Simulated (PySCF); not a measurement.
# SiH2 (SMILES [H][Si][H]): MP2/SBKJC (core potential)

What is the vertical ionisation energy of SiH2 at MP2/SBKJC (core potential)? 

Program for the calculation: PySCF 2.14.0.

9 further runs of the same task are left out: 9 set aside as unsound or not needed.

**Experimental background.**

Silylene is a bent molecule with a singlet ground state, in which silicon keeps a lone pair of largely s character and binds the two hydrogens mainly through its p orbitals, so that the H–Si–H angle lies close to a right angle. Reference works give this angle as 92.5° [1] and, for the effective r₀ structure, 92.1° [4]; the Si–H bond length is given as 0.1516 nm [1].

The compiled rotational constants of the ground vibrational level are A₀ = 8.096 cm⁻¹, B₀ = 7.021 cm⁻¹ and C₀ = 3.700 cm⁻¹ [4]. Zero-point motion lowers them slightly, by roughly 2% or less, from the constants of the static equilibrium geometry.

The lone pair also governs the lowest singlet excitation, Ã ¹B₁ ← X̃¹A₁, which promotes one of its electrons into the empty out-of-plane p orbital. Laser-induced fluorescence in silane or disilane plasmas uses excitation at 580 nm [5]. This wavelength pumps a single vibronic band, and is neither an absorption maximum nor a vertical excitation energy.

For the energy of forming the molecule from the elements, a reference work gives an enthalpy of 273 ± 2 kJ/mol for the singlet at 298 K [3]. Older compiled values are lower: kinetic work is quoted at 243, 248, 254 ± 5 and 256 ± 5 kJ/mol [1], and another compilation gives 245.2 ± 15 kJ/mol at 298 K [2]. Later work supports a value near 273 kJ/mol, which is therefore the one to set beside a calculation. The comparison requires the singlet state, since the triplet lies well above it. As compiled figures, these values suit a general check of structure and energetics better than a fine test of method.

Sources

[1] a printed reference work, on structures and heats of formation of silylenes
[2] a printed reference work, on heats of formation of free radicals
[3] a printed reference work, on enthalpies of formation of free radicals
[4] a printed reference work, on rotational constants and geometry of small molecules
[5] a printed reference work, on laser-induced fluorescence detection of plasma species

The runs below aren't set against these values.

**1. The structure to begin with**

The species is SiH2 (3 atoms), meant as a singlet with charge 0. As SMILES, `[H][Si][H]`. The shape is that of a GFN2-xTB optimisation.

Bond lengths: Si1–H2 1.486 Å, Si1–H3 1.485 Å. Angles: H2–Si1–H3 97.1°.

**2. The energy at MP2/SBKJC (core potential)**

File run.py:

```python
# SiH2
from pyscf import gto, scf, mp

mol = gto.M(
    atom=[
    ('Si', (0.005220, -0.008160, -0.655700)),
    ('H', (1.110230, -0.020010, 0.337410)),
    ('H', (-1.115450, 0.028170, 0.318290)),
],
    max_memory=1860,
    verbose=3,
    basis='sbkjc',
    ecp={'Si': 'sbkjc'},
)

mf = scf.RHF(mol)
mf.conv_tol = 1e-10
mf.kernel()
if not mf.converged:
    mf = mf.newton().run(mf.mo_coeff, mf.mo_occ)

pt = mp.MP2(mf).run()
energy = pt.e_tot
print('E = %.10f Eh' % energy)
```

Command:

```
OMP_NUM_THREADS=1 python run.py
```

What it wrote:

```text
converged SCF energy = -4.79532799448835
E(RMP2) = -4.83438350762867  E_corr = -0.0390555131403224
E(SCS-RMP2) = -4.84082142236065  E_corr = -0.0454934278723029
E = -4.8343835076 Eh
```

Wall time 0.52 s (1 thread of Arm Neoverse V2, shared host); peak memory 0.12 GiB.

**3. The doublet cation at the same level**

File input.py:

```python
from pyscf import gto, mp

mol = gto.M(
    atom=[
    ('Si', (0.005220, -0.008160, -0.655700)),
    ('H', (1.110230, -0.020010, 0.337410)),
    ('H', (-1.115450, 0.028170, 0.318290)),
],
    ecp={'Si': 'sbkjc'},
    verbose=3,
    max_memory=1860,
    basis='sbkjc',
    spin=1,
    charge=1,
)

mf = mol.UHF()
mf.conv_tol = 1e-10
mf.kernel()
if not mf.converged:
    mf = mf.newton().run(mf.mo_coeff, mf.mo_occ)

pt = mp.MP2(mf).run()
energy = pt.e_tot
print('E(%s) = %.9f' % ('MP2', energy))
```

Command:

```
OMP_NUM_THREADS=1 python input.py
```

What it wrote:

```text
converged SCF energy = -4.49421033133292  <S^2> = 0.7514486  2S+1 = 2.0014481
E(UMP2) = -4.52496090369499  E_corr = -0.030750572362067
E(SCS-UMP2) = -4.53028331756866  E_corr = -0.0360729862357344
E(MP2) = -4.524960904
```

It took 0.5 s on 1 thread of Arm Neoverse V2, shared host; peak memory 0.13 GiB.

**4. Summary of results**

Level: MP2/SBKJC (core potential).

| quantity | value |
| --- | --- |
| singlet SiH2: total energy | -4.83438 Eh |
| singlet SiH2: dipole moment (Hartree–Fock density) | 1.48 D |
| singlet SiH2: HOMO energy (Hartree–Fock orbitals) | -8.79 eV |
| singlet SiH2: LUMO energy (Hartree–Fock orbitals) | -0.02 eV |
| singlet SiH2: HOMO–LUMO gap (Hartree–Fock orbitals) | 8.77 eV |
| singlet SiH2: correlation energy | -39.1 mEh |
| doublet cation: total energy | -4.52496 Eh |
| doublet cation: HOMO energy (Hartree–Fock orbitals) (highest over α and β) | -18.79 eV |
| doublet cation: LUMO energy (Hartree–Fock orbitals) (lowest over α and β) | -7.67 eV |
| doublet cation: correlation energy | -30.8 mEh |
| doublet cation: ⟨S²⟩ of the reference determinant | 0.751 |
| vertical ionisation energy (to the doublet cation) | 8.420 eV |

What this shows: Removing an electron at fixed nuclei costs 8.42 eV (812 kJ/mol). Mulliken charges (doublet cation) of the mean-field density run from +0.01 on H3 to +0.98 on Si1.
